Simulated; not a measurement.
# KBr: the potential curve near its minimum, part 2 of 3

Aim: the potential curve near its minimum, for KBr, with the cost of each level.

Gaussian bases. The steps go on from the part before.

### 15 Bond length 2.7199 Å, PBE-D4/def2-QZVPP

input.yaml

```yaml
crystal:
  periodic: [false, false, false]
  atoms:
    - { symbol: K, position_ang: [0.0, 0.0, 0.0] }
    - { symbol: Br, position_ang: [0.0, 0.0, 2.7199] }
basis:
  gaussian: { orbitals: def2-QZVPP.json }
hamiltonian:
  xc: pbe
  dispersion: d4
```

On the command line:

```
dft run input.yaml --threads 2 --pin off --max-ram 5120MiB --backend cpu --events-out ev --progress --plain --runs-dir out
```

The log of the run (excerpt; [...] marks lines left out):

```text
Warning: RAYON_NUM_THREADS=2 ignored (pool sized by the plan → 2); use --threads N
[...]
Functional definition: PBE
[...]
888 factors; their error is unknown
[...]
mean field -86358.70871668 eV, -3173.6240093029 hartree, gradient 4.8e-5 eV, S^2 0.000000; 0 other end points of the search recorded, 0 dependent functions left out
reference -86358.70878509 eV, -3173.6240118169 hartree; 27, 27 occupied and 132, 132 virtual orbitals, 888 factors
Total energy: -86358.73132125 eV, -3173.6248400056 hartree
```

Run time: 3.3 s. Hardware: 2 threads of Intel Xeon at 2.50GHz (Skylake/Cascade Lake), shared host; peak memory 0.19 GiB.

### 16 Bond length 2.7911 Å, PBE-D4/def2-QZVPP

Edit input.yaml of step 15 so:

```diff
@@ -4,3 +4,3 @@
     - { symbol: K, position_ang: [0.0, 0.0, 0.0] }
-    - { symbol: Br, position_ang: [0.0, 0.0, 2.7199] }
+    - { symbol: Br, position_ang: [0.0, 0.0, 2.7911] }
 basis:
```

On the command line:

```
dft run input.yaml --threads 2 --pin off --max-ram 5120MiB --backend cpu --events-out ev --progress --plain --runs-dir out
```

The log of the run (excerpt; [...] marks lines left out):

```text
Warning: RAYON_NUM_THREADS=2 ignored (pool sized by the plan → 2); use --threads N
[...]
[... 1 set-up line as earlier in the session ...]
[...]
888 factors; their error is unknown
[...]
mean field -86358.73848050 eV, -3173.6251031029 hartree, gradient 4.7e-5 eV, S^2 0.000000; 0 other end points of the search recorded, 0 dependent functions left out
reference -86358.73855039 eV, -3173.6251056713 hartree; 27, 27 occupied and 132, 132 virtual orbitals, 888 factors
Total energy: -86358.76100304 eV, -3173.6259307910 hartree
```

It took 3 s on 2 threads of Intel Xeon at 2.50GHz (Skylake/Cascade Lake), shared host; peak memory 0.19 GiB.

### 17 Bond length 2.848 Å, PBE-D4/def2-QZVPP

Edit input.yaml of step 16 so:

```diff
@@ -4,3 +4,3 @@
     - { symbol: K, position_ang: [0.0, 0.0, 0.0] }
-    - { symbol: Br, position_ang: [0.0, 0.0, 2.7911] }
+    - { symbol: Br, position_ang: [0.0, 0.0, 2.848] }
 basis:
```

On the command line:

```
dft run input.yaml --threads 2 --pin off --max-ram 5120MiB --backend cpu --events-out ev --progress --plain --runs-dir out
```

The log of the run (excerpt; [...] marks lines left out):

```text
Warning: RAYON_NUM_THREADS=2 ignored (pool sized by the plan → 2); use --threads N
[...]
[... 1 set-up line as earlier in the session ...]
[...]
888 factors; their error is unknown
[...]
mean field -86358.74341418 eV, -3173.6252844125 hartree, gradient 2.0e-5 eV, S^2 0.000000; 0 other end points of the search recorded, 0 dependent functions left out
reference -86358.74348515 eV, -3173.6252870203 hartree; 27, 27 occupied and 132, 132 virtual orbitals, 888 factors
Total energy: -86358.76587035 eV, -3173.6261096615 hartree
```

Wall time 2.7 s (2 threads of Intel Xeon at 2.50GHz (Skylake/Cascade Lake), shared host); peak memory 0.19 GiB.

### 18 Bond length 2.9192 Å, PBE-D4/def2-QZVPP

Edit input.yaml of step 17 so:

```diff
@@ -4,3 +4,3 @@
     - { symbol: K, position_ang: [0.0, 0.0, 0.0] }
-    - { symbol: Br, position_ang: [0.0, 0.0, 2.848] }
+    - { symbol: Br, position_ang: [0.0, 0.0, 2.9192] }
 basis:
```

On the command line:

```
dft run input.yaml --threads 2 --pin off --max-ram 5120MiB --backend cpu --events-out ev --progress --plain --runs-dir out
```

The log of the run (excerpt; [...] marks lines left out):

```text
Warning: RAYON_NUM_THREADS=2 ignored (pool sized by the plan → 2); use --threads N
[...]
[... 1 set-up line as earlier in the session ...]
[...]
888 factors; their error is unknown
[...]
mean field -86358.73075845 eV, -3173.6248193229 hartree, gradient 1.8e-5 eV, S^2 0.000000; 0 other end points of the search recorded, 0 dependent functions left out
reference -86358.73083058 eV, -3173.6248219736 hartree; 27, 27 occupied and 132, 132 virtual orbitals, 888 factors
Total energy: -86358.75313609 eV, -3173.6256416860 hartree
```

It took 2.8 s on 2 threads of Intel Xeon at 2.50GHz (Skylake/Cascade Lake), shared host; peak memory 0.19 GiB.

### 19 Bond length 3.0047 Å, PBE-D4/def2-QZVPP

Edit input.yaml of step 18 so:

```diff
@@ -4,3 +4,3 @@
     - { symbol: K, position_ang: [0.0, 0.0, 0.0] }
-    - { symbol: Br, position_ang: [0.0, 0.0, 2.9192] }
+    - { symbol: Br, position_ang: [0.0, 0.0, 3.0047] }
 basis:
```

On the command line:

```
dft run input.yaml --threads 2 --pin off --max-ram 5120MiB --backend cpu --events-out ev --progress --plain --runs-dir out
```

The log of the run (excerpt; [...] marks lines left out):

```text
Warning: RAYON_NUM_THREADS=2 ignored (pool sized by the plan → 2); use --threads N
[...]
[... 1 set-up line as earlier in the session ...]
[...]
888 factors; their error is unknown
[...]
mean field -86358.69395185 eV, -3173.6234667054 hartree, gradient 3.1e-5 eV, S^2 0.000000; 0 other end points of the search recorded, 0 dependent functions left out
reference -86358.69402506 eV, -3173.6234693958 hartree; 27, 27 occupied and 132, 132 virtual orbitals, 888 factors
Total energy: -86358.71625610 eV, -3173.6242863713 hartree
```

Wall time 2.7 s (2 threads of Intel Xeon at 2.50GHz (Skylake/Cascade Lake), shared host); peak memory 0.19 GiB.

### 20 Bond length 3.1044 Å, PBE-D4/def2-QZVPP

Edit input.yaml of step 19 so:

```diff
@@ -4,3 +4,3 @@
     - { symbol: K, position_ang: [0.0, 0.0, 0.0] }
-    - { symbol: Br, position_ang: [0.0, 0.0, 3.0047] }
+    - { symbol: Br, position_ang: [0.0, 0.0, 3.1044] }
 basis:
```

On the command line:

```
dft run input.yaml --threads 2 --pin off --max-ram 5120MiB --backend cpu --events-out ev --progress --plain --runs-dir out
```

The log of the run (excerpt; [...] marks lines left out):

```text
Warning: RAYON_NUM_THREADS=2 ignored (pool sized by the plan → 2); use --threads N
[...]
[... 1 set-up line as earlier in the session ...]
[...]
888 factors; their error is unknown
[...]
mean field -86358.62916416 eV, -3173.6210858017 hartree, gradient 5.2e-5 eV, S^2 0.000000; 0 other end points of the search recorded, 0 dependent functions left out
reference -86358.62923814 eV, -3173.6210885204 hartree; 27, 27 occupied and 132, 132 virtual orbitals, 888 factors
Total energy: -86358.65145028 eV, -3173.6219048016 hartree
```

It took 2.9 s on 2 threads of Intel Xeon at 2.50GHz (Skylake/Cascade Lake), shared host; peak memory 0.19 GiB.

### 21 Bond length 3.2468 Å, PBE-D4/def2-QZVPP

Edit input.yaml of step 20 so:

```diff
@@ -4,3 +4,3 @@
     - { symbol: K, position_ang: [0.0, 0.0, 0.0] }
-    - { symbol: Br, position_ang: [0.0, 0.0, 3.1044] }
+    - { symbol: Br, position_ang: [0.0, 0.0, 3.2468] }
 basis:
```

On the command line:

```
dft run input.yaml --threads 2 --pin off --max-ram 5120MiB --backend cpu --events-out ev --progress --plain --runs-dir out
```

The log of the run (excerpt; [...] marks lines left out):

```text
Warning: RAYON_NUM_THREADS=2 ignored (pool sized by the plan → 2); use --threads N
[...]
[... 1 set-up line as earlier in the session ...]
[...]
888 factors; their error is unknown
[...]
mean field -86358.50975565 eV, -3173.6166976198 hartree, gradient 5.3e-5 eV, S^2 0.000000; 0 other end points of the search recorded, 0 dependent functions left out
reference -86358.50982981 eV, -3173.6167003450 hartree; 27, 27 occupied and 132, 132 virtual orbitals, 888 factors
Total energy: -86358.53231126 eV, -3173.6175265231 hartree
```

Wall time 3.1 s (2 threads of Intel Xeon at 2.50GHz (Skylake/Cascade Lake), shared host); peak memory 0.19 GiB.

### 22 Bond length 2.5063 Å, r2SCAN-D4/def2-QZVPP

input.yaml

```yaml
crystal:
  periodic: [false, false, false]
  atoms:
    - { symbol: K, position_ang: [0.0, 0.0, 0.0] }
    - { symbol: Br, position_ang: [0.0, 0.0, 2.5063] }
basis:
  gaussian: { orbitals: def2-QZVPP.json }
hamiltonian:
  xc: r2scan
  dispersion: d4
```

On the command line:

```
dft run input.yaml --threads 2 --pin off --max-ram 5120MiB --backend cpu --events-out ev --progress --plain --runs-dir out
```

The log of the run (excerpt; [...] marks lines left out):

```text
Warning: RAYON_NUM_THREADS=2 ignored (pool sized by the plan → 2); use --threads N
[...]
Functional definition: r2SCAN
[...]
888 factors; their error is unknown
[...]
mean field -86373.45111925 eV, -3174.1657826046 hartree, gradient 7.3e-6 eV, S^2 0.000000; 0 other end points of the search recorded, 0 dependent functions left out
reference -86373.45114031 eV, -3174.1657833784 hartree; 27, 27 occupied and 132, 132 virtual orbitals, 888 factors
Total energy: -86373.45482970 eV, -3174.1659189609 hartree
```

Run time: 5.4 s. Hardware: 2 threads of Intel Xeon at 2.50GHz (Skylake/Cascade Lake), shared host; peak memory 0.21 GiB.

### 23 Bond length 2.6202 Å, r2SCAN-D4/def2-QZVPP

Edit input.yaml of step 22 so:

```diff
@@ -4,3 +4,3 @@
     - { symbol: K, position_ang: [0.0, 0.0, 0.0] }
-    - { symbol: Br, position_ang: [0.0, 0.0, 2.5063] }
+    - { symbol: Br, position_ang: [0.0, 0.0, 2.6202] }
 basis:
```

On the command line:

```
dft run input.yaml --threads 2 --pin off --max-ram 5120MiB --backend cpu --events-out ev --progress --plain --runs-dir out
```

The log of the run (excerpt; [...] marks lines left out):

```text
Warning: RAYON_NUM_THREADS=2 ignored (pool sized by the plan → 2); use --threads N
[...]
[... 1 set-up line as earlier in the session ...]
[...]
888 factors; their error is unknown
[...]
mean field -86373.68764767 eV, -3174.1744748637 hartree, gradient 1.8e-5 eV, S^2 0.000000; 0 other end points of the search recorded, 0 dependent functions left out
reference -86373.68766998 eV, -3174.1744756837 hartree; 27, 27 occupied and 132, 132 virtual orbitals, 888 factors
Total energy: -86373.69135411 eV, -3174.1746110729 hartree
```

Wall time 4.8 s (2 threads of Intel Xeon at 2.50GHz (Skylake/Cascade Lake), shared host); peak memory 0.21 GiB.

### 24 Bond length 2.7199 Å, r2SCAN-D4/def2-QZVPP

Edit input.yaml of step 23 so:

```diff
@@ -4,3 +4,3 @@
     - { symbol: K, position_ang: [0.0, 0.0, 0.0] }
-    - { symbol: Br, position_ang: [0.0, 0.0, 2.6202] }
+    - { symbol: Br, position_ang: [0.0, 0.0, 2.7199] }
 basis:
```

On the command line:

```
dft run input.yaml --threads 2 --pin off --max-ram 5120MiB --backend cpu --events-out ev --progress --plain --runs-dir out
```

The log of the run (excerpt; [...] marks lines left out):

```text
Warning: RAYON_NUM_THREADS=2 ignored (pool sized by the plan → 2); use --threads N
[...]
[... 1 set-up line as earlier in the session ...]
[...]
888 factors; their error is unknown
[...]
mean field -86373.79368377 eV, -3174.1783716182 hartree, gradient 1.7e-5 eV, S^2 0.000000; 0 other end points of the search recorded, 0 dependent functions left out
reference -86373.79370727 eV, -3174.1783724822 hartree; 27, 27 occupied and 132, 132 virtual orbitals, 888 factors
Total energy: -86373.79738710 eV, -3174.1785077132 hartree
```

Run time: 5.5 s. Hardware: 2 threads of Intel Xeon at 2.50GHz (Skylake/Cascade Lake), shared host; peak memory 0.21 GiB.

### 25 Bond length 2.7911 Å, r2SCAN-D4/def2-QZVPP

Edit input.yaml of step 24 so:

```diff
@@ -4,3 +4,3 @@
     - { symbol: K, position_ang: [0.0, 0.0, 0.0] }
-    - { symbol: Br, position_ang: [0.0, 0.0, 2.7199] }
+    - { symbol: Br, position_ang: [0.0, 0.0, 2.7911] }
 basis:
```

On the command line:

```
dft run input.yaml --threads 2 --pin off --max-ram 5120MiB --backend cpu --events-out ev --progress --plain --runs-dir out
```

The log of the run (excerpt; [...] marks lines left out):

```text
Warning: RAYON_NUM_THREADS=2 ignored (pool sized by the plan → 2); use --threads N
[...]
[... 1 set-up line as earlier in the session ...]
[...]
888 factors; their error is unknown
[...]
mean field -86373.82699405 eV, -3174.1795957485 hartree, gradient 2.1e-5 eV, S^2 0.000000; 0 other end points of the search recorded, 0 dependent functions left out
reference -86373.82701845 eV, -3174.1795966453 hartree; 27, 27 occupied and 132, 132 virtual orbitals, 888 factors
Total energy: -86373.83069606 eV, -3174.1797317950 hartree
```

It took 5.2 s on 2 threads of Intel Xeon at 2.50GHz (Skylake/Cascade Lake), shared host; peak memory 0.21 GiB.

### 26 Bond length 2.848 Å, r2SCAN-D4/def2-QZVPP

Edit input.yaml of step 25 so:

```diff
@@ -4,3 +4,3 @@
     - { symbol: K, position_ang: [0.0, 0.0, 0.0] }
-    - { symbol: Br, position_ang: [0.0, 0.0, 2.7911] }
+    - { symbol: Br, position_ang: [0.0, 0.0, 2.848] }
 basis:
```

On the command line:

```
dft run input.yaml --threads 2 --pin off --max-ram 5120MiB --backend cpu --events-out ev --progress --plain --runs-dir out
```

The log of the run (excerpt; [...] marks lines left out):

```text
Warning: RAYON_NUM_THREADS=2 ignored (pool sized by the plan → 2); use --threads N
[...]
[... 1 set-up line as earlier in the session ...]
[...]
888 factors; their error is unknown
[...]
mean field -86373.83389182 eV, -3174.1798492371 hartree, gradient 2.6e-5 eV, S^2 0.000000; 0 other end points of the search recorded, 0 dependent functions left out
reference -86373.83391696 eV, -3174.1798501609 hartree; 27, 27 occupied and 132, 132 virtual orbitals, 888 factors
Total energy: -86373.83759393 eV, -3174.1799852870 hartree
```

Wall time 5.5 s (2 threads of Intel Xeon at 2.50GHz (Skylake/Cascade Lake), shared host); peak memory 0.21 GiB.

### 27 Bond length 2.9192 Å, r2SCAN-D4/def2-QZVPP

Edit input.yaml of step 26 so:

```diff
@@ -4,3 +4,3 @@
     - { symbol: K, position_ang: [0.0, 0.0, 0.0] }
-    - { symbol: Br, position_ang: [0.0, 0.0, 2.848] }
+    - { symbol: Br, position_ang: [0.0, 0.0, 2.9192] }
 basis:
```

On the command line:

```
dft run input.yaml --threads 2 --pin off --max-ram 5120MiB --backend cpu --events-out ev --progress --plain --runs-dir out
```

The log of the run (excerpt; [...] marks lines left out):

```text
Warning: RAYON_NUM_THREADS=2 ignored (pool sized by the plan → 2); use --threads N
[...]
[... 1 set-up line as earlier in the session ...]
[...]
888 factors; their error is unknown
[...]
mean field -86373.82280394 eV, -3174.1794417648 hartree, gradient 6.8e-5 eV, S^2 0.000000; 0 other end points of the search recorded, 0 dependent functions left out
reference -86373.82283000 eV, -3174.1794427227 hartree; 27, 27 occupied and 132, 132 virtual orbitals, 888 factors
Total energy: -86373.82650868 eV, -3174.1795779118 hartree
```

It took 6 s on 2 threads of Intel Xeon at 2.50GHz (Skylake/Cascade Lake), shared host; peak memory 0.21 GiB.

[end of part 2 of 3]
